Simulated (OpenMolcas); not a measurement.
# A workflow on S2O (Disulfur monoxide)

We compute the energy (UHF/STO-3G), then the energy (CASSCF(4,4)/STO-3G), then the energy (CASPT2(4,4)/STO-3G), then a single-point energy (SC-NEVPT2(4,4)/STO-3G), then the energy (MRCI(4,4)/STO-3G) of S2O (Disulfur monoxide). 

Program for the calculation: OpenMolcas 26.06.

5 further runs of the same task are left out: 4 that didn't finish, 1 set aside as unsound or not needed.

**Experimental background.**

The species is the bent gas-phase molecule with the atom order S–S–O; all the values are compiled ones from reference works. Its geometry comes from infrared and microwave spectroscopy and is given under several definitions of structure, which treat zero-point vibration differently and so need not coincide. The S–O distance is 1.45621 ± 0.00013 Å as the equilibrium value r_e, 1.4554 ± 0.0003 Å in the mass-dependent structure r_m^ρ, 1.4586 ± 0.0019 Å in the substitution structure r_s and 1.457 ± 0.015 Å in the effective structure r_0 [4]. These span about 0.003 Å, and the gap of 0.0008 Å between r_e and r_m^ρ exceeds their combined uncertainties. For comparison with a computed energy minimum, r_e is the appropriate S–O distance, since the other three are not defined at the minimum. The S–S distance is 1.8840 ± 0.0002 Å (r_m^ρ), 1.8852 ± 0.0022 Å (r_s) and 1.887 ± 0.012 Å (r_0) [4], three values that agree within their uncertainties. Of these, r_m^ρ is designed to approximate the equilibrium distance most closely, but the S–O results show that it can depart from r_e by more than its quoted error. The S–S–O angle depends little on the definition: it is 117.876 ± 0.004° at equilibrium, 117.89 ± 0.01° for r_m^ρ, 117.91 ± 0.17° for r_s and 118.01 ± 0.43° for r_0 [4], while another compilation gives an r_0 angle of 118° [3].

The rotational constants from rotational spectroscopy, in the A-reduction, are A = 41915.44 MHz, B = 5059.1 MHz and C = 4507.16 MHz [6]. A second compilation lists A₀ = 1.398 cm⁻¹, B₀ = 0.169 cm⁻¹ and C₀ = 0.150 cm⁻¹ for the ground vibrational level [3], and the two sets agree after conversion of units, to the digits given. With B and C close together and A much larger, the molecule is a near-prolate asymmetric top. The total electric dipole moment is 1.47 D [5]. The first ionisation energy of the SSO isomer is 10.584 ± 0.005 eV [2]. The enthalpy of formation of the ideal gas from the elements at 0 K is −12.75 ± 0.25 kcal/mol [1]. This enthalpy includes the molecule's zero-point energy, roughly 3 kcal/mol, which has to be added to a static electronic energy, with the corresponding terms for the elements, before the two are compared.

Sources

[1] a printed reference work, on enthalpies of formation of small gas molecules
[2] a printed reference work, on ionisation energies of gas-phase atoms and small molecules
[3] a printed reference work, on rotational constants and geometry of small molecules
[4] a printed reference work, on Structures of small inorganic molecules from spectroscopy
[5] a printed reference work, on electric dipole moments of small molecules
[6] a printed reference work, on rotational and centrifugal distortion constants of asymmetric rotors

The runs below aren't set against these values.

## Step 1: Starting point

The species is S2O (3 atoms), meant as a singlet with charge 0. As SMILES, `O=S=S`. The O1–S2 distance was set to 2.535 Å, away from the relaxed value. At this shape a bond of the SMILES string is far longer than usual.

Bond lengths: S2–S3 1.909 Å. A long bond or contact: O1–S2 2.535 Å.

## Step 2: The energy at UHF/STO-3G (run 1)

Contents of step1.input:

```
>>> EXPORT MOLCAS_PRINT=2
&GATEWAY
BasLib=$CurrDir
BasisSet
O.STO-3G....
O1 0.335296 2.249993 0.725982 angstrom
End of Basis
BasisSet
S.STO-3G....
S2 0.559470 -0.210460 0.159300 angstrom
S3 -0.990830 -0.985060 -0.642420 angstrom
End of Basis
&SEWARD
&SCF
UHF
Scramble=0.25
PrOrbitals=1 1
```

The basis set STO-3G is read from a file made from the Basis Set Exchange's data (not shown).

The run is started by

```
$ export MOLCAS_MEM=1860
$ pymolcas step1.input > step1.log
```

What it wrote:

```text
--- Start Module: gateway ---
[...]
--- Stop Module: gateway /rc=_RC_ALL_IS_WELL_ ---
--- Start Module: seward ---
[...]
      Basis functions           23
--- Stop Module: seward /rc=_RC_ALL_IS_WELL_ ---
--- Start Module: scf ---
[...]
       Convergence after  78 Iterations
[...]
::    Total SCF energy                               -860.0728717386
[...]
      Total spin, S                                     0.9834558025
[...]
      Total electronic charge=   40.000000
      Total            charge=   -0.000000
[...]
      Dipole Moment (debye):
      Origin of the operator (angstrom)=   -0.1054   -0.0280   -0.0480
                   X= -4.3562E-02               Y= -7.3564E-02               Z= -3.6275E-02           Total=  9.2872E-02
      Quadrupole Moment (debye*angstrom):
[...]
--- Stop Module: scf /rc=_RC_ALL_IS_WELL_ ---
[...]
```

It took 2.9 s on 1 thread of Arm Neoverse V2, shared host; peak memory 0.37 GiB.

## Step 3: A single-point energy at CASSCF(4,4)/STO-3G (run 2)

Contents of step2.inp:

```
&gateway
  baslib=$CurrDir
  basisset
  O.STO-3G....
  O1 0.335296 2.249993 0.725982 angstrom
  End of Basis
  basisset
  S.STO-3G....
  S2 0.559470 -0.210460 0.159300 angstrom
  S3 -0.990830 -0.985060 -0.642420 angstrom
  End of Basis

&seward

&rasscf
  fileorb=$CurrDir/step1.UnaOrb
  spin=1
  nactel=4 0 0
  inactive=18
  ras2=4
  orblisting=Nothing
  orbappear=Compact
```

The basis set STO-3G is read from a file made from the Basis Set Exchange's data (not shown).

The run is started by

```
$ export MOLCAS_MEM=1860
$ pymolcas step2.inp > step2.log
```

What it wrote:

```text
--- Start Module: gateway ---
[...]
--- Stop Module: gateway /rc=_RC_ALL_IS_WELL_ ---
--- Start Module: seward ---
[...]
      Basis functions           23
--- Stop Module: seward /rc=_RC_ALL_IS_WELL_ ---
--- Start Module: rasscf ---
[...]
      Number of active orbitals                  4
[...]
      Spin quantum number                      0.0
[...]
      Active orbitals                            4
[...]
      Number of CSFs                            20
[...]
      Number of root(s) required                 1
[...]
      Convergence after 18 iterations
[...]
      printout of CI-coefficients larger than  0.05 for root  1
      energy=    -860.131591
      conf/sym  1111     Coeff  Weight
             1  2200   0.54478 0.29678
             6  2020  -0.51698 0.26727
            10  udud   0.37688 0.14204
            14  0202  -0.35916 0.12900
            15  uudd  -0.21122 0.04461
            20  0022   0.34684 0.12029
      Natural orbitals and occupation numbers for root  1
      sym 1:   1.314759   1.038210   0.961789   0.685242
      ************************************************************************************************************************
      *                                                    Final results                                                     *
[...]
::    RASSCF root number  1 Total energy:   -860.13159118
[...]
      Total electronic charge=   40.000000
      Total            charge=   -0.000000
[...]
      Dipole Moment (debye):
      Origin of the operator (angstrom)=   -0.1054   -0.0280   -0.0480
                   X= -4.1699E-02               Y= -6.7343E-02               Z= -3.3908E-02           Total=  8.6160E-02
      Quadrupole Moment (debye*angstrom):
[...]
--- Stop Module: rasscf /rc=_RC_ALL_IS_WELL_ ---
[...]
```

Run time: 1.6 s. Hardware: 1 thread of Arm Neoverse V2, shared host; peak memory 0.37 GiB.

## Step 4: The energy at CASPT2(4,4)/STO-3G (run 3)

Contents of step3.inp:

```
* OS2 CASPT2
&GATEWAY
BasLib=$CurrDir
BasisSet
O.STO-3G....
O1 0.335296 2.249993 0.725982 angstrom
End of Basis
BasisSet
S.STO-3G....
S2 0.559470 -0.210460 0.159300 angstrom
S3 -0.990830 -0.985060 -0.642420 angstrom
End of Basis
&SEWARD
&RASSCF
FileOrb=$CurrDir/step2.RasOrb
Spin=1
Nactel=4 0 0
Inactive=18
Ras2=4
OrbListing=Nothing
OrbAppear=Compact
&CASPT2
Imaginary=0.1
Frozen=11
```

The basis set STO-3G is read from a file made from the Basis Set Exchange's data (not shown).

The run is started by

```
$ export MOLCAS_MEM=1860
$ pymolcas step3.inp > step3.log
```

What it wrote:

```text
--- Start Module: gateway ---

                                              &GATEWAY

                       available to each process: 1.9 GB of memory, 1 thread

 Basis Set     1 Label: O.STO-3G....
 Basis set is read from library:.
 basistype.tbl is not found

 Basis Set     2 Label: S.STO-3G....
 Basis set is read from library:.
 basistype.tbl is not found

++    Symmetry information:
      ---------------------

                    Character Table for C1

[... 199 lines left out ...]
      Note: transformation to natural orbitals
[... 12 lines left out ...]
      Natural orbitals and occupation numbers for root  1
[... 20 lines left out ...]
      Final state energy(ies):
[... 45 lines left out ...]
      Natural orbitals for root   1 are written to the RASORB.1 file
[... 71 lines left out ...]
 Compute H0 matrices for state    1
[... 4 lines left out ...]
********************************************************************************
  CASPT2 EQUATION SOLUTION
--------------------------------------------------------------------------------
 Invalid disk address                    -8
 I/O error in DaFile_checkarg
 Unit =                    45

--- Stop Module: caspt2 /rc=-6 ---

.########################.
.# Non-zero return code #.
.########################.

    Timing: Wall=1.20 User=0.96 System=0.23
```

Wall time 1.4 s (1 thread of Arm Neoverse V2, shared host); peak memory 0.37 GiB.

The run ended with an error.

## Step 5: A single-point energy at SC-NEVPT2(4,4)/STO-3G (run 4)

Contents of step4.inp:

```
>>> EXPORT MOLCAS_PRINT=2
&GATEWAY
BasLib=$CurrDir
BasisSet
O.STO-3G....
O1 0.335296 2.249993 0.725982 angstrom
End of Basis
BasisSet
S.STO-3G....
S2 0.559470 -0.210460 0.159300 angstrom
S3 -0.990830 -0.985060 -0.642420 angstrom
End of Basis
&SEWARD
&RASSCF
FileOrb=$CurrDir/step2.RasOrb
Spin=1
Nactel=4 0 0
Inactive=18
Ras2=4
OrbListing=Nothing
OrbAppear=Compact
&CASPT2
SC-NEVPT2
Frozen=11
```

The basis set STO-3G is read from a file made from the Basis Set Exchange's data (not shown).

The run is started by

```
$ export MOLCAS_MEM=1860
$ pymolcas step4.inp > step4.log
```

What it wrote:

```text
--- Start Module: gateway ---
[...]
--- Stop Module: gateway /rc=_RC_ALL_IS_WELL_ ---
[...]
      Basis functions           23
[...]
      Number of active orbitals                  4
[...]
      Spin quantum number                      0.0
[...]
      Active orbitals                            4
[...]
      Number of CSFs                            20
[...]
      Number of root(s) required                 1
[...]
      Convergence after  4 iterations
[...]
      printout of CI-coefficients larger than  0.05 for root  1
      energy=    -860.131591
      conf/sym  1111     Coeff  Weight
             1  2200   0.54478 0.29678
             6  2020  -0.51698 0.26727
            10  udud   0.37688 0.14204
            14  0202  -0.35916 0.12900
            15  uudd  -0.21122 0.04461
            20  0022   0.34684 0.12029
      Natural orbitals and occupation numbers for root  1
      sym 1:   1.314759   1.038210   0.961789   0.685242
      ************************************************************************************************************************
      *                                                    Final results                                                     *
[...]
::    RASSCF root number  1 Total energy:   -860.13159118
[...]
      Total electronic charge=   40.000000
      Total            charge=   -0.000000
[...]
      Dipole Moment (debye):
      Origin of the operator (angstrom)=   -0.1054   -0.0280   -0.0480
                   X= -4.1696E-02               Y= -6.7347E-02               Z= -3.3908E-02           Total=  8.6163E-02
      Quadrupole Moment (debye*angstrom):
[...]
      E2 (Variational):          -0.0360201608
[...]
      E2 (Variational):          -0.0359943102
      Total energy:            -860.1675854914
[...]
      Reference weight:           0.97610
[...]
::    SC-NEVPT2 Root  1     Total energy:   -860.16758549
[...]
```

It took 1.4 s on 1 thread of Arm Neoverse V2, shared host; peak memory 0.37 GiB.

## Step 6: The energy at MRCI(4,4)/STO-3G (run 5)

Contents of step5.input:

```
* OS2 MRCI

&GATEWAY
 BASLIB
 $CurrDir
 BASISSET
 O.STO-3G....
 O1 0.335296 2.249993 0.725982 angstrom
 End of Basis
 BASISSET
 S.STO-3G....
 S2 0.559470 -0.210460 0.159300 angstrom
 S3 -0.990830 -0.985060 -0.642420 angstrom
 End of Basis

&SEWARD

&RASSCF
 FILEORB
 $CurrDir/step2.RasOrb
 SPIN
 1
 NACTEL
 4 0 0
 INACTIVE
 18
 RAS2
 4
 ORBLISTING
 Nothing
 ORBAPPEAR
 Compact

&MOTRA
 LUMORB
 FROZEN
 11

&GUGA
 ELECTRONS
 18
 SPIN
 1
 INACTIVE
 7
 ACTIVE
 4
 CIALL
 1

&MRCI
 SDCI
```

The basis set STO-3G is read from a file made from the Basis Set Exchange's data (not shown).

The run is started by

```
$ export MOLCAS_MEM=1860
$ pymolcas step5.input > step5.log
```

What it wrote:

```text
--- Start Module: gateway ---
[...]
      Basis functions           23
[...]
      Number of active orbitals                  4
[...]
      Spin quantum number                      0.0
[...]
      Active orbitals                            4
[...]
      Number of CSFs                            20
[...]
      Number of root(s) required                 1
[...]
      Convergence after  4 iterations
[...]
      printout of CI-coefficients larger than  0.05 for root  1
      energy=    -860.131591
      conf/sym  1111     Coeff  Weight
             1  2200   0.54478 0.29678
             6  2020  -0.51698 0.26727
            10  udud   0.37688 0.14204
            14  0202  -0.35916 0.12900
            15  uudd  -0.21122 0.04461
            20  0022   0.34684 0.12029
      Natural orbitals and occupation numbers for root  1
      sym 1:   1.314759   1.038210   0.961789   0.685242
      ************************************************************************************************************************
      *                                                    Final results                                                     *
[...]
::    RASSCF root number  1 Total energy:   -860.13159118
[...]
      Dipole Moment (debye):
      Origin of the operator (angstrom)=   -0.1054   -0.0280   -0.0480
                   X= -4.1696E-02               Y= -6.7347E-02               Z= -3.3908E-02           Total=  8.6163E-02
      Quadrupole Moment (debye*angstrom):
[...]
--- Start Module: guga ---
[...]
       (But an ACPF correction will be computed)
       USE THE DEFAULT ACPF G-VALUE GFAC=  0.11111111111111110
[...]
                      CI ENERGY:  -860.19263408
[...]
                ACPF CORRECTION:    -0.01137026
[...]
     ACPF CORRECTION:     -0.01137026
[...]
  CI State   1     Total energy:   -860.19263408     QDav:     -0.01309647     QACPF:     -0.01137026
[...]
```

Run time: 2.7 s. Hardware: 1 thread of Arm Neoverse V2, shared host; peak memory 0.37 GiB.

## Step 7: Summary of results

| quantity | value |
| --- | --- |
| run 1, UHF/STO-3G: total energy | -860.07287 Eh |
| run 1, UHF/STO-3G: dipole moment | 0.09 D |
| run 1, UHF/STO-3G: HOMO energy | -6.03 eV |
| run 1, UHF/STO-3G: LUMO energy | 5.57 eV |
| run 1, UHF/STO-3G: HOMO–LUMO gap | 11.60 eV |
| run 1, UHF/STO-3G: ⟨S²⟩ | 1.951 |
| run 2, CASSCF(4,4)/STO-3G: total energy | -860.13159 Eh |
| run 2, CASSCF(4,4)/STO-3G: dipole moment (CASSCF density) | 0.09 D |
| run 4, SC-NEVPT2(4,4)/STO-3G: total energy | -860.16759 Eh |
| run 4, SC-NEVPT2(4,4)/STO-3G: dipole moment (CASSCF density) | 0.09 D |
| run 5, MRCI(4,4)/STO-3G: total energy | -860.19263 Eh |
| run 5, MRCI(4,4)/STO-3G: dipole moment (CASSCF density) | 0.09 D |
| run 3, CASPT2(4,4)/STO-3G | no result (crashed) |

In words: ⟨S²⟩ (run 1, UHF/STO-3G) is 1.95 where a pure singlet has 0.00: the reference is spin-contaminated. The run (run 1, UHF/STO-3G) may have ended on a state above the lowest. 1 of the 5 runs did not end normally.
